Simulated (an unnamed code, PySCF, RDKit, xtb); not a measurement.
**Solving CSeO, step by step**

Given the formula CSeO and nothing else, which arrangement of the atoms is the most stable in the gas at 298.15 K, and what are its properties?

Plan: many cheap relaxations first (GFN2-xTB), then density-functional screening, relaxation at PBE0-D3(BJ)/def2-SVP, vibrations and a final energy. The numbers are computed, not measured.

3 further runs of the same task are left out: 3 set aside as unsound or not needed.

**1. Possible bonding patterns**

All bonding patterns within simple valence rules are listed by program: one Lewis structure each, at most two rings and one unusual centre or charged pair. O–O, O–halogen and N–halogen bonds and N–N–N chains are not drawn. That gives 1 candidate.

```tsv
label	SMILES	spin
c699	O=C=[Se]	singlet
```

Candidates are built by distance geometry, with a force field where one applies, in up to four conformers (letters a to d). 2 starts with atoms placed at random are added, to find patterns that the rules miss.

**2. Search with GFN2-xTB**

All 3 starts are relaxed the same way. One of them, c699a (enumerated, embedded by distance geometry and UFF), in full:

The input, start.xyz:

```xyz
3
c699a
C      1.198363    -0.569294    -0.265286
O      1.946822    -0.762941     0.671473
Se    -0.016701    -0.246692    -1.676998
```

Launch:

```sh
$ xtb start.xyz --gfn 2 --opt
```

The program printed, cut to the lines that bear on the results:

```text
* xtb version 6.7.1
[...]
          :  # basis functions                  18          :
[...]
          :  # electrons                        16          :
[...]
          :  Hamiltonian                  GFN2-xTB          :
[...]
          :  net charge                          0          :
          :  unpaired electrons                  0          :
[...]
   *** convergence criteria satisfied after 11 iterations ***
[...]
   *** GEOMETRY OPTIMIZATION CONVERGED AFTER 6 ITERATIONS ***
[...]
   *** convergence criteria satisfied after 3 iterations ***
[...]
         ::                     SUMMARY                     ::
         :::::::::::::::::::::::::::::::::::::::::::::::::::::
         :: total energy              -9.378994681400 Eh    ::
         :: gradient norm              0.000325243578 Eh/a0 ::
         :: HOMO-LUMO gap              4.104178053214 eV    ::
         ::.................................................::
         :: SCC energy                -9.471338545850 Eh    ::
         :: -> isotropic ES            0.013258374651 Eh    ::
         :: -> anisotropic ES          0.001128737984 Eh    ::
         :: -> anisotropic XC          0.001300870935 Eh    ::
         :: -> dispersion             -0.001267357419 Eh    ::
         :: repulsion energy           0.092343864450 Eh    ::
         :: add. restraining           0.000000000000 Eh    ::
         :: total charge               0.000000000000 e     ::
         :::::::::::::::::::::::::::::::::::::::::::::::::::::
[...]
         8        2.0000           -0.4287240             -11.6662 (HOMO)
         9                         -0.2778983              -7.5620 (LUMO)
[...]
          | TOTAL ENERGY               -9.378994681400 Eh   |
          | GRADIENT NORM               0.000325243578 Eh/α |
          | HOMO-LUMO GAP               4.104178053214 eV   |
           -------------------------------------------------
[...]
```

**3. The minima found**

3 of the 3 relaxations converged; 1 ended on a minimum already found. 2 distinct structures remain:

```tsv
label	start	SMILES after	spin	energy (kcal/mol)
c699a	drawn	O=C=[Se]	singlet	0.0
c884	random	[C-]1=[O+][Se]1	singlet	69.3
```

**4. Second filter: single points**

A choice of the minima (the low ones first, few conformers of a pattern, up to a cap) and the lowest that fell apart get a single point at r2SCAN-D4/def2-SVP on the tight-binding geometry, and one at HF/STO-3G for comparison. The lowest singlets are also tried as triplets at the same geometry (label ending in t). The first, c699a:

The input, input.yaml:

```yaml
crystal:
  periodic: [false, false, false]
  atoms:
    - symbol: C
      position_ang: [1.151866, -0.555130, -0.295207]
    - symbol: O
      position_ang: [1.881543, -0.746903, 0.578486]
    - symbol: Se
      position_ang: [0.095075, -0.276894, -1.554090]
basis:
  gaussian:
    orbitals: def2-SVP
hamiltonian:
  xc: {name: r2SCAN}
  dispersion: d4
scf:
  lower_state_search: off
```

Launch:

```sh
$ dft run input.yaml --threads 1 --pin off --max-ram 2610MiB --events-out events.jsonl --progress --plain --runs-dir runs
```

The program printed, cut to the lines that bear on the results:

```text
Warning: RAYON_NUM_THREADS=1 ignored (pool sized by the plan → 1); use --threads N
Functional definition: r2SCAN
  name "r2SCAN"
[...]
647 factors; their error is unknown
[...]
mean field -68421.77593139 eV, -2514.4538875333 hartree, gradient 4.8e-6 eV, S^2 0.000000; 0 other end points of the search recorded, 0 dependent functions left out
reference -68421.77593620 eV, -2514.4538877100 hartree; 24, 24 occupied and 36, 36 virtual orbitals, 647 factors
Total energy: -68421.78682882 eV, -2514.4542880064 hartree
Checks for a lower state left out: stability, starts, cluster_reference, orbital_swaps, neighbouring_geometries, increment
```

Wall time 3.3 s (1 thread of AMD EPYC (Zen 3), shared host).

Relative energies in kcal/mol, each column from its lowest structure that stays in one piece:

```tsv
label	SMILES	spin	GFN2-xTB	HF/STO-3G	r2SCAN-D4/def2-SVP
c699a	O=C=[Se]	singlet	0.0	0.0	0.0
c884	[C-]1=[O+][Se]1	singlet	69.3	81.4	85.8
c699at	O=C=[Se]	triplet	–	–	109.9
c884t	[C-]1=[O+][Se]1	triplet	–	–	119.6
```

**5. Third filter: density-functional geometries**

3 candidates are relaxed at PBE0-D3(BJ)/def2-SVP (chosen among the lowest in one piece, with other spins of them). The first, c699a:

The input, mol.xyz:

```xyz
3
COSe
C      1.151866    -0.555130    -0.295207
O      1.881543    -0.746903     0.578486
Se     0.095075    -0.276894    -1.554090
```

The input, run.py:

```python
from pyscf import gto, dft
from pyscf.geomopt.geometric_solver import kernel as optimise

mol = gto.M(
    atom='mol.xyz',
    basis='def2-svp',
    verbose=3,
    max_memory=1860,
    spin=0,
)

calc0 = dft.RKS(mol, xc='pbe0')
calc0 = calc0.density_fit(auxbasis='def2-universal-jkfit')
calc0.grids.level = 4
calc0.disp = 'd3bj'
calc0.conv_tol = 1e-10
calc0.max_cycle = 100
converged, mol_eq = optimise(calc0, maxsteps=100, convergence_set='GAU_TIGHT')
print('converged:', converged)
print(mol_eq.tostring())

calc0.reset(mol_eq)
mol = mol_eq
calc0.kernel()
if not calc0.converged:
    calc0 = calc0.newton().run(calc0.mo_coeff, calc0.mo_occ)
etot = calc0.e_tot
print(f'total energy: {etot:.8f} hartree')
```

Launch:

```sh
$ OMP_NUM_THREADS=1 python run.py
```

The program printed:

```text
#|     Arguments passed to driver run_optimizer():      |#
convergence_set           GAU_TIGHT
maxiter                   100
----------------------------------------------------------
Custom engine selected.
Bonds will be generated from interatomic distances less than 1.20 times sum of covalent radii
9 internal coordinates being used (instead of 9 Cartesians)
Internal coordinate system (atoms numbered from 1):
Distance 1-2
Distance 1-3
LinearAngleX 2-1-3
LinearAngleY 2-1-3
Translation-X 1-3
Translation-Y 1-3
Translation-Z 1-3
Rotation-A 1-3
Rotation-B 1-3
Rotation-C 1-3
> ===== Optimization Info: ====
> Job type: Energy minimization
> Maximum number of optimization cycles: 100
> Initial / maximum trust radius (Angstrom): 0.100 / 0.300
> Convergence Criteria:
> Will converge when all 5 criteria are reached:
>  |Delta-E| < 1.00e-06
>  RMS-Grad  < 1.00e-05
>  Max-Grad  < 1.50e-05
>  RMS-Disp  < 4.00e-05
>  Max-Disp  < 6.00e-05
> === End Optimization Info ===

Geometry optimization cycle 1
Cartesian coordinates (Angstrom)
 Atom        New coordinates             dX        dY        dZ
   C   1.151866  -0.555130  -0.295207    0.000000  0.000000  0.000000
   O   1.881543  -0.746903   0.578486   -0.000000  0.000000  0.000000
  Se   0.095075  -0.276894  -1.554090    0.000000  0.000000  0.000000

WARN: Mole.unit (angstrom) is changed to Bohr

converged SCF energy = -2514.10662255968
--------------- DFRKS_Scanner gradients ---------------
         x                y                z
0 C    -0.0185022034     0.0048424126    -0.0224644448
1 O    -0.0026145434     0.0007083179    -0.0028774630
2 Se     0.0211122213    -0.0055499218     0.0253439057
----------------------------------------------
cycle 1: E = -2514.10662256  dE = -2514.11  norm(grad) = 0.044776
Step    0 : Gradient = 2.585e-02/3.345e-02 (rms/max) Energy = -2514.1066225597
Hessian Eigenvalues: 5.00000e-02 5.00000e-02 5.00000e-02 ... 2.50000e-01 4.01692e-01 1.31557e+00

Geometry optimization cycle 2
Cartesian coordinates (Angstrom)
 Atom        New coordinates             dX        dY        dZ
   C   1.160376  -0.557311  -0.284064    0.008510 -0.002181  0.011143
   O   1.891663  -0.749720   0.590243    0.010120 -0.002817  0.011757
  Se   0.076589  -0.271921  -1.577054   -0.018486  0.004973 -0.022964
converged SCF energy = -2514.10782807944
--------------- DFRKS_Scanner gradients ---------------
         x                y                z
0 C    -0.0009721730     0.0002442522    -0.0013408968
1 O     0.0029294846    -0.0007605412     0.0035983177
2 Se    -0.0019586567     0.0005186942    -0.0022564436
----------------------------------------------
cycle 2: E = -2514.10782808  dE = -0.00120552  norm(grad) = 0.0058402
Step    1 : Displace = 2.116e-02/2.991e-02 (rms/max) Trust = 1.000e-01 (=) Grad = 3.372e-03/4.702e-03 (rms/max) E (change) = -2514.1078280794 (-1.206e-03) Quality = 0.862
Hessian Eigenvalues: 4.99998e-02 5.00000e-02 5.00000e-02 ... 2.49985e-01 4.32695e-01 1.33787e+00

Geometry optimization cycle 3
Cartesian coordinates (Angstrom)
 Atom        New coordinates             dX        dY        dZ
   C   1.159824  -0.557170  -0.284330   -0.000552  0.000142 -0.000266
   O   1.890184  -0.749443   0.588508   -0.001479  0.000277 -0.001735
  Se   0.078659  -0.272410  -1.575081    0.002070 -0.000488  0.001973
converged SCF energy = -2514.10784765207
--------------- DFRKS_Scanner gradients ---------------
         x                y                z
0 C    -0.0001627316     0.0000376787    -0.0002825811
1 O     0.0003666235    -0.0000899147     0.0004829338
2 Se    -0.0002056245     0.0000544809    -0.0001993353
----------------------------------------------
cycle 3: E = -2514.10784765  dE = -1.95726e-05  norm(grad) = 0.000753963
Step    2 : Displace = 2.161e-03/2.880e-03 (rms/max) Trust = 1.414e-01 (+) Grad = 4.353e-04/6.130e-04 (rms/max) E (change) = -2514.1078476521 (-1.957e-05) Quality = 1.113
Hessian Eigenvalues: 4.99850e-02 5.00000e-02 5.00000e-02 ... 2.49985e-01 4.15486e-01 1.24141e+00

Geometry optimization cycle 4
Cartesian coordinates (Angstrom)
 Atom        New coordinates             dX        dY        dZ
   C   1.159690  -0.557153  -0.284249   -0.000135  0.000017  0.000081
   O   1.889907  -0.749497   0.588349   -0.000278 -0.000054 -0.000159
  Se   0.079133  -0.272453  -1.575040    0.000474 -0.000043  0.000042
converged SCF energy = -2514.10784792124
--------------- DFRKS_Scanner gradients ---------------
         x                y                z
0 C     0.0000010566    -0.0000017407    -0.0000335481
1 O     0.0000012387     0.0000040768     0.0000146397
2 Se    -0.0000041204    -0.0000001074     0.0000199053
----------------------------------------------
cycle 4: E = -2514.10784792  dE = -2.6917e-07  norm(grad) = 4.21344e-05
Step    3 : Displace = 2.791e-04/3.362e-04 (rms/max) Trust = 2.000e-01 (+) Grad = 2.433e-05/3.361e-05 (rms/max) E (change) = -2514.1078479212 (-2.692e-07) Quality = 1.009
Hessian Eigenvalues: 4.88354e-02 5.00000e-02 5.00000e-02 ... 2.49985e-01 4.34927e-01 1.23545e+00

Geometry optimization cycle 5
Cartesian coordinates (Angstrom)
 Atom        New coordinates             dX        dY        dZ
   C   1.159649  -0.557168  -0.284199   -0.000040 -0.000015  0.000050
   O   1.889784  -0.749578   0.588439   -0.000122 -0.000081  0.000090
  Se   0.079356  -0.272430  -1.575213    0.000223  0.000022 -0.000173
converged SCF energy = -2514.10784792851
--------------- DFRKS_Scanner gradients ---------------
         x                y                z
0 C     0.0000108066    -0.0000029186    -0.0000015757
1 O    -0.0000085739     0.0000058423    -0.0000092145
2 Se    -0.0000040906    -0.0000006924     0.0000117761
----------------------------------------------
cycle 5: E = -2514.10784793  dE = -7.26868e-09  norm(grad) = 2.18225e-05
Step    4 : Displace = 4.133e-05/5.808e-05 (rms/max) Trust = 2.828e-01 (+) Grad = 1.260e-05/1.388e-05 (rms/max) E (change) = -2514.1078479285 (-7.269e-09) Quality = 1.472
Hessian Eigenvalues: 1.13704e-02 5.00000e-02 5.00000e-02 ... 2.61929e-01 4.31926e-01 1.43184e+00

Geometry optimization cycle 6
Cartesian coordinates (Angstrom)
 Atom        New coordinates             dX        dY        dZ
   C   1.159531  -0.557268  -0.284054   -0.000119 -0.000100  0.000144
   O   1.889185  -0.749939   0.588916   -0.000599 -0.000361  0.000477
  Se   0.080357  -0.272312  -1.575986    0.001002  0.000118 -0.000773
converged SCF energy = -2514.10784794269
--------------- DFRKS_Scanner gradients ---------------
         x                y                z
0 C     0.0000066701     0.0000019804     0.0000495270
1 O    -0.0000057564     0.0000028556    -0.0000392501
2 Se    -0.0000028987    -0.0000025937    -0.0000093228
----------------------------------------------
cycle 6: E = -2514.10784794  dE = -1.41872e-08  norm(grad) = 6.46935e-05
Step    5 : Displace = 7.901e-05/1.108e-04 (rms/max) Trust = 3.000e-01 (+) Grad = 3.735e-05/5.001e-05 (rms/max) E (change) = -2514.1078479427 (-1.419e-08) Quality = 0.946
Hessian Eigenvalues: 4.77251e-03 5.00000e-02 5.00000e-02 ... 3.46688e-01 4.67503e-01 1.46108e+00

Geometry optimization cycle 7
Cartesian coordinates (Angstrom)
 Atom        New coordinates             dX        dY        dZ
   C   1.159447  -0.557436  -0.283941   -0.000083 -0.000168  0.000114
   O   1.888323  -0.750412   0.589609   -0.000862 -0.000473  0.000694
  Se   0.081694  -0.272138  -1.576999    0.001337  0.000174 -0.001013
converged SCF energy = -2514.10784795452
--------------- DFRKS_Scanner gradients ---------------
         x                y                z
0 C    -0.0000040614     0.0000072093     0.0000728420
1 O     0.0000039963    -0.0000011084    -0.0000491138
2 Se    -0.0000020659    -0.0000038468    -0.0000228017
----------------------------------------------
cycle 7: E = -2514.10784795  dE = -1.18225e-08  norm(grad) = 9.13388e-05
Step    6 : Displace = 7.468e-05/1.048e-04 (rms/max) Trust = 3.000e-01 (=) Grad = 5.273e-05/7.331e-05 (rms/max) E (change) = -2514.1078479545 (-1.182e-08) Quality = 0.909
Hessian Eigenvalues: 1.11372e-03 5.00000e-02 5.00000e-02 ... 3.74299e-01 5.37585e-01 1.40876e+00

Geometry optimization cycle 8
Cartesian coordinates (Angstrom)
 Atom        New coordinates             dX        dY        dZ
   C   1.159205  -0.558256  -0.283561   -0.000242 -0.000821  0.000379
   O   1.884299  -0.752537   0.592829   -0.004024 -0.002124  0.003220
  Se   0.087762  -0.271321  -1.581530    0.006068  0.000817 -0.004532
converged SCF energy = -2514.10784799202
--------------- DFRKS_Scanner gradients ---------------
         x                y                z
0 C    -0.0000247179     0.0000187974     0.0001446068
1 O     0.0000202176    -0.0000089722    -0.0000868713
2 Se     0.0000018111    -0.0000075582    -0.0000569711
----------------------------------------------
cycle 8: E = -2514.10784799  dE = -3.75035e-08  norm(grad) = 0.000182256
Step    7 : Displace = 1.979e-04/2.779e-04 (rms/max) Trust = 3.000e-01 (=) Grad = 1.052e-04/1.479e-04 (rms/max) E (change) = -2514.1078479920 (-3.750e-08) Quality = 0.645
Hessian Eigenvalues: 4.19188e-04 5.00000e-02 5.00000e-02 ... 3.87560e-01 6.20708e-01 1.40716e+00

Geometry optimization cycle 9
Cartesian coordinates (Angstrom)
 Atom        New coordinates             dX        dY        dZ
   C   1.158854  -0.560116  -0.282927   -0.000352 -0.001860  0.000634
   O   1.875375  -0.757116   0.599872   -0.008925 -0.004579  0.007043
  Se   0.100998  -0.269520  -1.591230    0.013237  0.001801 -0.009700
converged SCF energy = -2514.10784804664
--------------- DFRKS_Scanner gradients ---------------
         x                y                z
0 C    -0.0000574479     0.0000342620     0.0002270013
1 O     0.0000451990    -0.0000198782    -0.0001279184
2 Se     0.0000088574    -0.0000123098    -0.0000989994
----------------------------------------------
cycle 9: E = -2514.10784805  dE = -5.46197e-08  norm(grad) = 0.000291266
Step    8 : Displace = 2.446e-04/3.436e-04 (rms/max) Trust = 3.000e-01 (=) Grad = 1.682e-04/2.367e-04 (rms/max) E (change) = -2514.1078480466 (-5.462e-08) Quality = 0.474
Hessian Eigenvalues: 2.16447e-04 5.00000e-02 5.00000e-02 ... 3.87384e-01 6.16599e-01 1.39290e+00

Geometry optimization cycle 10
Cartesian coordinates (Angstrom)
 Atom        New coordinates             dX        dY        dZ
   C   1.158494  -0.563289  -0.282134   -0.000360 -0.003173  0.000793
   O   1.860279  -0.764622   0.611456   -0.015096 -0.007506  0.011584
  Se   0.123075  -0.266532  -1.606924    0.022077  0.002988 -0.015694
converged SCF energy = -2514.10784814084
--------------- DFRKS_Scanner gradients ---------------
         x                y                z
0 C    -0.0000889530     0.0000454699     0.0002748360
1 O     0.0000677959    -0.0000289646    -0.0001477403
2 Se     0.0000181955    -0.0000153534    -0.0001288368
----------------------------------------------
cycle 10: E = -2514.10784814  dE = -9.42036e-08  norm(grad) = 0.000360476
Step    9 : Displace = 1.621e-04/2.276e-04 (rms/max) Trust = 3.000e-01 (=) Grad = 2.081e-04/2.924e-04 (rms/max) E (change) = -2514.1078481408 (-9.420e-08) Quality = 0.488
Hessian Eigenvalues: 2.35323e-04 5.00000e-02 5.00000e-02 ... 3.53940e-01 4.93468e-01 1.37579e+00

Geometry optimization cycle 11
Cartesian coordinates (Angstrom)
 Atom        New coordinates             dX        dY        dZ
   C   1.158604  -0.564936  -0.282008    0.000110 -0.001647  0.000127
   O   1.852749  -0.768197   0.617115   -0.007530 -0.003575  0.005660
  Se   0.133750  -0.265035  -1.614242    0.010674  0.001497 -0.007317
converged SCF energy = -2514.1078483755
--------------- DFRKS_Scanner gradients ---------------
         x                y                z
0 C    -0.0000750614     0.0000355499     0.0001925572
1 O     0.0000579739    -0.0000235785    -0.0000983531
2 Se     0.0000148319    -0.0000114679    -0.0000968275
----------------------------------------------
cycle 11: E = -2514.10784838  dE = -2.34657e-07  norm(grad) = 0.00025941
Step   10 : Displace = 2.055e-04/2.886e-04 (rms/max) Trust = 3.000e-01 (=) Grad = 1.498e-04/2.097e-04 (rms/max) E (change) = -2514.1078483755 (-2.347e-07) Quality = 1.401
Hessian Eigenvalues: 2.92896e-04 4.98595e-02 5.00000e-02 ... 2.49995e-01 4.27582e-01 1.36848e+00

Geometry optimization cycle 12
Cartesian coordinates (Angstrom)
 Atom        New coordinates             dX        dY        dZ
   C   1.159161  -0.565940  -0.282324    0.000557 -0.001004 -0.000316
   O   1.848798  -0.769918   0.620133   -0.003950 -0.001721  0.003017
  Se   0.138855  -0.264148  -1.617507    0.005106  0.000887 -0.003265
converged SCF energy = -2514.10784860174
--------------- DFRKS_Scanner gradients ---------------
         x                y                z
0 C    -0.0000078120     0.0000025792    -0.0000089450
1 O     0.0000077580    -0.0000014635     0.0000097743
2 Se    -0.0000019345    -0.0000009252    -0.0000037638
----------------------------------------------
cycle 12: E = -2514.1078486  dE = -2.26239e-07  norm(grad) = 1.80089e-05
Step   11 : Displace = 5.699e-04/8.002e-04 (rms/max) Trust = 3.000e-01 (=) Grad = 1.040e-05/1.256e-05 (rms/max) E (change) = -2514.1078486017 (-2.262e-07) Quality = 0.990
Hessian Eigenvalues: 2.93255e-04 4.95422e-02 5.00000e-02 ... 2.49994e-01 4.26941e-01 1.37092e+00

Geometry optimization cycle 13
Cartesian coordinates (Angstrom)
 Atom        New coordinates             dX        dY        dZ
   C   1.159187  -0.565943  -0.282299    0.000027 -0.000002  0.000025
   O   1.848856  -0.769942   0.620122    0.000058 -0.000024 -0.000010
  Se   0.138819  -0.264109  -1.617419   -0.000037  0.000039  0.000087
converged SCF energy = -2514.10784860184
--------------- DFRKS_Scanner gradients ---------------
         x                y                z
0 C     0.0000010203    -0.0000002609     0.0000007050
1 O    -0.0000032814     0.0000019331    -0.0000035722
2 Se     0.0000002628    -0.0000014787    -0.0000000611
----------------------------------------------
cycle 13: E = -2514.1078486  dE = -9.91349e-11  norm(grad) = 5.57945e-06
Step   12 : Displace = 3.750e-06/4.725e-06 (rms/max) Trust = 3.000e-01 (=) Grad = 3.221e-06/5.222e-06 (rms/max) E (change) = -2514.1078486018 (-9.913e-11) Quality = 0.301
Hessian Eigenvalues: 2.93255e-04 4.95422e-02 5.00000e-02 ... 2.49994e-01 4.26941e-01 1.37092e+00
Converged! =D

converged: True
C           1.15918728       -0.56594255       -0.28229855
O           1.84885634       -0.76994216        0.62012244
Se          0.13881876       -0.26410900       -1.61741921
converged SCF energy = -2514.10784860184
total energy: -2514.10784860 hartree
```

Energy change by step (eV): 0.0000, -0.0328, -0.0333, -0.0333, -0.0333, -0.0333, -0.0333, -0.0333, -0.0333, -0.0333, -0.0334, -0.0334, -0.0334.

After the run. Bond lengths: C1–O2 1.154 Å, C1–Se3 1.707 Å. Angles: O2–C1–Se3 180.0°.

**6. Ranking at PBE0-D3(BJ)/def2-SVP**

```tsv
label	spin	r2SCAN-D4/def2-SVP (kcal/mol)	PBE0-D3(BJ)/def2-SVP, relaxed (kcal/mol)
c699a	singlet	0.0	0.0
c699at	triplet	109.9	60.6
c884	singlet	85.8	83.7
```

c699a: Bond lengths: C1–O2 1.154 Å, C1–Se3 1.707 Å. Angles: O2–C1–Se3 180.0°.

c699at: Bond lengths: C1–O2 1.162 Å, C1–Se3 2.007 Å. Angles: O2–C1–Se3 123.8°.

c884: Bond lengths: C1–O2 1.189 Å, C1–Se3 2.042 Å. Angles: O2–C1–Se3 76.7°.

[end of part 1 of 3]
